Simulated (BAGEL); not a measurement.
**CASPT2(20,12)/6-31G(d) (density fitting with cc-pvqz-jkfit, spherical functions) run of OF2 (oxygen difluoride)**

Aim: the vertical singlet–triplet gap of OF2 (oxygen difluoride) at CASPT2(20,12)/6-31G* (density fitting with cc-pvqz-jkfit, spherical functions), from 2 runs. 

The results are computed with BAGEL 1.2.2.

2 further runs of the same task are left out: 2 that didn't finish.

**What is known from experiment.**

Oxygen difluoride, F₂O: measured properties of the free molecule

Oxygen difluoride is a bent molecule of C₂ᵥ symmetry, in which two equal single bonds join the fluorine atoms to a central oxygen that keeps two lone pairs. All values here are for the gas and come from reference works.

Microwave spectroscopy gives an equilibrium O–F distance of 1.4053 Å and an equilibrium F–O–F angle of 103.07° [6]. Another compilation lists 1.42 Å [5], an older value that is too long by about 0.015 Å. The angle hardly changes between compilations: 103.1° for the effective r₀ structure [4] and 103.2° [5].

Because the two fluorine atoms lie close to the axis of least inertia, the molecule is a near-prolate asymmetric top. Its rotational constants in the ground vibrational level are A₀ = 1.961 cm⁻¹, B₀ = 0.363 cm⁻¹ and C₀ = 0.306 cm⁻¹ [4].

Although the bonds are polar, the total dipole moment is small, listed as 0.297 D [7] and 0.30 D [8]. A further entry of 0.2 D [5] is old and coarse, and is too low.

The bonds are weak, and the molecule lies slightly above its elements in enthalpy. The formation enthalpy of the ideal gas at 0 K is 6.40 ± 0.38 kcal/mol [3]. The standard enthalpy of formation is given as 24.7 kJ/mol [1], or about 5.9 kcal/mol; an older compiled value at 298.15 K is 5.5 kcal/mol [2], which is somewhat low. The step from 6.40 to 5.9 kcal/mol is about what the heat contents of the molecule and its elements require between 0 K and room temperature. Zero-point energy matters here: it raises the 0 K formation enthalpy by roughly 0.7 kcal/mol over the static reaction energy, which is more than the quoted uncertainty.

Sources

[1] a printed reference work, on thermochemical data of elements and inorganic compounds
[2] a printed reference work, on heats and free energies of formation, inorganic compounds
[3] a printed reference work, on enthalpies of formation of small gas molecules
[4] a printed reference work, on rotational constants and geometry of small molecules
[5] a printed reference work, on dipole moments and bond data of small molecules
[6] a printed reference work, on gas-phase molecular structures of inorganic molecules
[7] a printed reference work, on dielectric and surface properties of inorganic substances
[8] a printed reference work, on bond lengths and dipole moments of small molecules

The runs below aren't set against these values.

## 1. The molecule

OF2 has 3 atoms, charge 0, and is taken as a singlet. SMILES: `FOF`. The shape is that of a PBE0-D4/def2-TZVP optimisation.

Bond lengths: F1–O2 1.381 Å, O2–F3 1.381 Å. Angles: F1–O2–F3 103.9°.

## 2. The energy at CASPT2(20,12)/6-31G(d) (density fitting with cc-pvqz-jkfit, spherical functions)

Input file input.json:

```json
{ "bagel": [

{
  "title": "molecule",
  "basis": "6-31gs.json",
  "df_basis": "cc-pvqz-jkfit",
  "angstrom": true,
  "geometry": [
    { "atom": "F", "xyz": [    0.953290,   -0.339960,    0.488270 ] },
    { "atom": "O", "xyz": [    0.000520,    0.563910,    0.062040 ] },
    { "atom": "F", "xyz": [   -0.953810,   -0.223960,   -0.550310 ] }
  ]
},
{ "title": "hf" },
{ "title": "casscf", "nstate": 1, "nact": 12, "nclosed": 3, "maxiter": 200, "natocc": true },
{ "title": "print", "file": "orbitals.molden", "orbitals": true },
{ "title": "smith", "method": "caspt2", "ms": true, "xms": true, "sssr": true, "shift": 0.0, "ncore": 3 }

]}
```

The basis set 6-31G* is read from a file made from the Basis Set Exchange's data (not shown).

The run is started by

```bash
BAGEL_NUM_THREADS=1 BAGEL input.json > input.out
```

Standard output:

```text
* using 1 threads per process

  ===============================================================
  ===============================================================

  *** Geometry ***

  { "atom" : "F", "xyz" : [      1.801457,     -0.642431,      0.922697 ] },
  { "atom" : "O", "xyz" : [      0.000983,      1.065635,      0.117239 ] },
  { "atom" : "F", "xyz" : [     -1.802440,     -0.423223,     -1.039935 ] },

  Number of auxiliary basis functions:      318

  Since a DF basis is specified, we compute 2- and 3-index integrals:
    o Being stored without compression. Storage requirement is 0.004 GB

  Number of basis functions:       42
  Number of electrons      :       26

    * METHOD: MOLECULE                             0.07

  *** RHF ***

  === Nuclear Repulsion ===
    74.8993263290

      * DIIS with orbital gradients will be used.

  === RHF iteration (6-31gs.json) ===
      0       -273.34228151          0.02928075           0.01
      1       -273.38401771          0.02385526           0.01
      2       -273.44444983          0.00221239           0.01
      3       -273.44600228          0.00083123           0.01
      4       -273.44628717          0.00024673           0.01
      5       -273.44631631          0.00006862           0.01
      6       -273.44631810          0.00001461           0.01
      7       -273.44631818          0.00000347           0.01
      8       -273.44631819          0.00000118           0.01
      9       -273.44631819          0.00000067           0.01
     10       -273.44631819          0.00000023           0.01
     11       -273.44631819          0.00000009           0.01
     12       -273.44631819          0.00000003           0.01
     13       -273.44631819          0.00000001           0.01
     14       -273.44631819          0.00000000           0.01
    * SCF iteration converged.

    * Permanent dipole moment:
           (   -0.000120,    -0.120421,    -0.013254) a.u.

    * METHOD: HF                                   0.21

  ---------------------------
      CASSCF calculation
  ---------------------------

    * nstate   :      1
    * nclosed  :      3
    * nact     :     12
    * nvirt    :     27
  === CASSCF iteration (6-31gs.json) ===

    * Using the second-order algorithm

      0  0      -273.54538609     9.76e-03      0.20

      1  0      -273.57086312     1.04e-03      0.23

      2  0      -273.57103432     1.32e-04      0.23

      3  0      -273.57103719     3.20e-05      0.23

      4  0      -273.57103730     8.78e-06      0.23

      5  0      -273.57103730     2.54e-06      0.23

      6  0      -273.57103730     7.57e-07      0.24

      7  0      -273.57103730     2.28e-07      0.22

      8  0      -273.57103730     6.88e-08      0.22

      9  0      -273.57103730     2.08e-08      0.21

     10  0      -273.57103730     6.25e-09      0.21

    * Second-order optimization converged. *

     guess   0:   closed 1111111111..         open ............

  === FCI iteration ===

      0  0      -273.44195307     6.97e-03      0.01
      1  0      -273.55572717     2.63e-03      0.01
      2  0      -273.56875615     1.10e-03      0.01
      3  0      -273.57061570     4.57e-04      0.01
      4  0      -273.57096306     1.77e-04      0.01
      5  0      -273.57102317     7.17e-05      0.01
      6  0      -273.57103429     3.47e-05      0.01
      7  0      -273.57103631     2.11e-05      0.00
      8  0      -273.57103708     9.68e-06      0.01
      9  0      -273.57103726     4.26e-06      0.01
     10  0      -273.57103730     1.96e-06      0.01
     11  0      -273.57103730     7.27e-07      0.01
     12  0      -273.57103730     2.68e-07      0.01
     13  0      -273.57103730     1.17e-07      0.01
     14  0      -273.57103730     5.84e-08      0.01
     15  0      -273.57103730     3.03e-08      0.00
     16  0      -273.57103730     1.27e-08      0.01
     17  0      -273.57103730     4.63e-09      0.01
     18  0      -273.57103730     2.58e-09      0.01
     19  0      -273.57103730     9.99e-10      0.01
    ** throwing out 1 trial vectors **
     20  0      -273.57103730     4.18e-10      0.01
    ** throwing out 1 trial vectors **
     21  0      -273.57103730     1.74e-10      0.01
    ** throwing out 1 trial vectors **
     22  0 *    -273.57103730     5.95e-11      0.00

     * ci vector, state   0, <S^2> = 0.0000
       2222222222..    -0.9566426484
       222222222.2.     0.1192411519
       22222222.2.2     0.1057155727
       22222222abab     0.0952209979
       22222222baba     0.0952209979
       22222222abba     0.0844878930
       22222222baab     0.0844878930
       22222222.22.     0.0830961330
       222222222..2     0.0697158555

    * METHOD: CASSCF                               2.60

    * METHOD: PRINT                                0.00

  === SMITH program ===

    * freezing 3 orbitals

    * Approximate memory requirement for SMITH calulation per MPI process:
      o Storage requirement for T-amplitude, lambda, and residual is 0.00 GB
      o Storage requirement for MO integrals is 0.00 GB
    * Calculating and saving rdm4f

    * Zeroth order energy : state  0      -19.1579594135

    * CASPT2 iteration is performed using redundant basis

      ---- iteration ----

        0    -0.41522309     0.00831526      1.11
        1    -0.41601015     0.00037410      1.11
        2    -0.41601350     0.00002140      1.12
        3    -0.41601350     0.00000123      1.13
        4    -0.41601350     0.00000011      1.13

      -------------------

    * CASPT2 energy : state  0     -273.9870508067
        reference weight              0.9126175790

    * METHOD: SMITH                               36.51

  ===============================================================
```

Run time: 40 s. Hardware: 1 thread of Arm Neoverse V2, shared host; peak memory 1.2 GiB.

## 3. The triplet at the same level

Input file input.json:

```json
{ "bagel" : [

{
  "title" : "molecule",
  "basis" : "6-31gs.json",
  "df_basis" : "cc-pvqz-jkfit",
  "angstrom" : true,
  "geometry" : [
    { "atom" : "F", "xyz" : [    0.953290,   -0.339960,    0.488270 ] },
    { "atom" : "O", "xyz" : [    0.000520,    0.563910,    0.062040 ] },
    { "atom" : "F", "xyz" : [   -0.953810,   -0.223960,   -0.550310 ] }
  ]
},
{ "title" : "hf" },
{ "title" : "casscf", "nstate" : 1, "nact" : 12, "nclosed" : 3, "charge" : 0, "nspin" : 2, "maxiter" : 200, "natocc" : true },
{ "title" : "print", "file" : "orbitals.molden", "orbitals" : true },
{ "title" : "smith", "method" : "caspt2", "ms" : true, "xms" : true, "sssr" : true, "shift" : 0.0, "ncore" : 3 }

]}
```

The basis set 6-31G* is read from a file made from the Basis Set Exchange's data (not shown).

The run is started by

```bash
BAGEL_NUM_THREADS=1 BAGEL input.json > input.out
```

Standard output:

```text
* using 1 threads per process

  ===============================================================
  ===============================================================

  *** Geometry ***

  { "atom" : "F", "xyz" : [      1.801457,     -0.642431,      0.922697 ] },
  { "atom" : "O", "xyz" : [      0.000983,      1.065635,      0.117239 ] },
  { "atom" : "F", "xyz" : [     -1.802440,     -0.423223,     -1.039935 ] },

  Number of auxiliary basis functions:      318

  Since a DF basis is specified, we compute 2- and 3-index integrals:
    o Being stored without compression. Storage requirement is 0.004 GB

  Number of basis functions:       42
  Number of electrons      :       26

    * METHOD: MOLECULE                             0.07

  *** RHF ***

  === Nuclear Repulsion ===
    74.8993263290

      * DIIS with orbital gradients will be used.

  === RHF iteration (6-31gs.json) ===
      0       -273.34228151          0.02928075           0.01
      1       -273.38401771          0.02385526           0.01
      2       -273.44444983          0.00221239           0.01
      3       -273.44600228          0.00083123           0.01
      4       -273.44628717          0.00024673           0.01
      5       -273.44631631          0.00006862           0.01
      6       -273.44631810          0.00001461           0.01
      7       -273.44631818          0.00000347           0.01
      8       -273.44631819          0.00000118           0.01
      9       -273.44631819          0.00000067           0.01
     10       -273.44631819          0.00000023           0.01
     11       -273.44631819          0.00000009           0.01
     12       -273.44631819          0.00000003           0.01
     13       -273.44631819          0.00000001           0.01
     14       -273.44631819          0.00000000           0.01
    * SCF iteration converged.

    * Permanent dipole moment:
           (   -0.000120,    -0.120421,    -0.013254) a.u.

    * METHOD: HF                                   0.21

  ---------------------------
      CASSCF calculation
  ---------------------------

    * nstate   :      1
    * nclosed  :      3
    * nact     :     12
    * nvirt    :     27
  === CASSCF iteration (6-31gs.json) ===

    * Using the second-order algorithm

      0  0      -273.38068239     2.27e-02      0.16

      1  0      -273.41655981     2.03e-03      0.18

      2  0      -273.41685133     6.22e-04      0.18

      3  0      -273.41686666     2.13e-04      0.18

      4  0      -273.41686834     7.29e-05      0.18

      5  0      -273.41686853     2.49e-05      0.19

      6  0      -273.41686856     8.53e-06      0.19

      7  0      -273.41686856     2.92e-06      0.18

      8  0      -273.41686856     9.97e-07      0.18

      9  0      -273.41686856     3.41e-07      0.18

     10  0      -273.41686856     1.17e-07      0.18

     11  0      -273.41686856     4.02e-08      0.17

     12  0      -273.41686856     1.41e-08      0.17

     13  0      -273.41686856     5.23e-09      0.17

    * Second-order optimization converged. *

     guess   0:   closed 111111111...         open .........11.

  === FCI iteration ===

      0  0      -273.28191032     8.51e-03      0.00
      1  0      -273.38534425     4.35e-03      0.00
      2  0      -273.41060095     2.04e-03      0.00
      3  0      -273.41489317     9.90e-04      0.00
      4  0      -273.41631143     4.54e-04      0.00
      5  0      -273.41671039     2.61e-04      0.00
      6  0      -273.41683212     1.40e-04      0.00
      7  0      -273.41686202     6.39e-05      0.00
      8  0      -273.41686711     2.96e-05      0.00
      9  0      -273.41686824     1.17e-05      0.00
     10  0      -273.41686845     8.11e-06      0.00
     11  0      -273.41686853     4.16e-06      0.00
     12  0      -273.41686855     1.96e-06      0.00
     13  0      -273.41686856     7.21e-07      0.00
     14  0      -273.41686856     2.92e-07      0.00
     15  0      -273.41686856     1.53e-07      0.00
     16  0      -273.41686856     7.78e-08      0.00
     17  0      -273.41686856     3.43e-08      0.00
     18  0      -273.41686856     1.33e-08      0.00
     19  0      -273.41686856     6.92e-09      0.00
    ** throwing out 1 trial vectors **
     20  0      -273.41686856     4.27e-09      0.00
    ** throwing out 1 trial vectors **
     21  0      -273.41686856     3.48e-09      0.00
    ** throwing out 1 trial vectors **
     22  0      -273.41686856     2.39e-09      0.00
    ** throwing out 1 trial vectors **
     23  0      -273.41686856     1.48e-09      0.00
    ** throwing out 1 trial vectors **
     24  0      -273.41686856     7.05e-10      0.00
    ** throwing out 1 trial vectors **
     25  0      -273.41686856     2.99e-10      0.00
    ** throwing out 1 trial vectors **
     26  0      -273.41686856     1.13e-10      0.00
    ** throwing out 1 trial vectors **
     27  0 *    -273.41686856     5.32e-11      0.00

     * ci vector, state   0, <S^2> = 2.0000
       222222222aa.     0.9380955460
       222222a222.a    -0.1434518331
       22222222.aa2    -0.1021236762
       2222222a2a.2    -0.0980595801
       22222a2a222.    -0.0896894524
       22222a22a2ab    -0.0846380168
       2222222aba2a    -0.0822437571
       22222222aaba    -0.0780738391
       2222222.2aa2    -0.0759061089
       222222aa22ab     0.0694640274
       2222222baa2a    -0.0663659139
       22222a22b2aa     0.0636675400
       222222a2a22.     0.0617196849

    * METHOD: CASSCF                               2.62

    * METHOD: PRINT                                0.00

  === SMITH program ===

    * freezing 3 orbitals

    * Approximate memory requirement for SMITH calulation per MPI process:
      o Storage requirement for T-amplitude, lambda, and residual is 0.00 GB
      o Storage requirement for MO integrals is 0.00 GB
    * Calculating and saving rdm4f

    * Zeroth order energy : state  0      -18.0562853116

    * CASPT2 iteration is performed using redundant basis

      ---- iteration ----

        0    -0.44518913     0.00736781      1.14
        1    -0.44569667     0.00026823      1.13
        2    -0.44569863     0.00001388      1.15
        3    -0.44569863     0.00000084      1.15

      -------------------

    * CASPT2 energy : state  0     -273.8625671899
        reference weight              0.9001779361

    * METHOD: SMITH                               33.04

  ===============================================================
```

Run time: 36 s. Hardware: 1 thread of Arm Neoverse V2, shared host; peak memory 0.8 GiB.

## 4. Outcome

Level: CASPT2(20,12)/6-31G* (density fitting with cc-pvqz-jkfit, spherical functions), 3 core orbitals frozen.

```
                                        quantity          value
                           singlet: total energy  -273.98705 Eh
                           triplet: total energy  -273.86257 Eh
vertical energy of the triplet above the singlet       3.387 eV
```

**Reading.** At this shape the triplet lies 3.39 eV (78 kcal/mol) above the singlet.
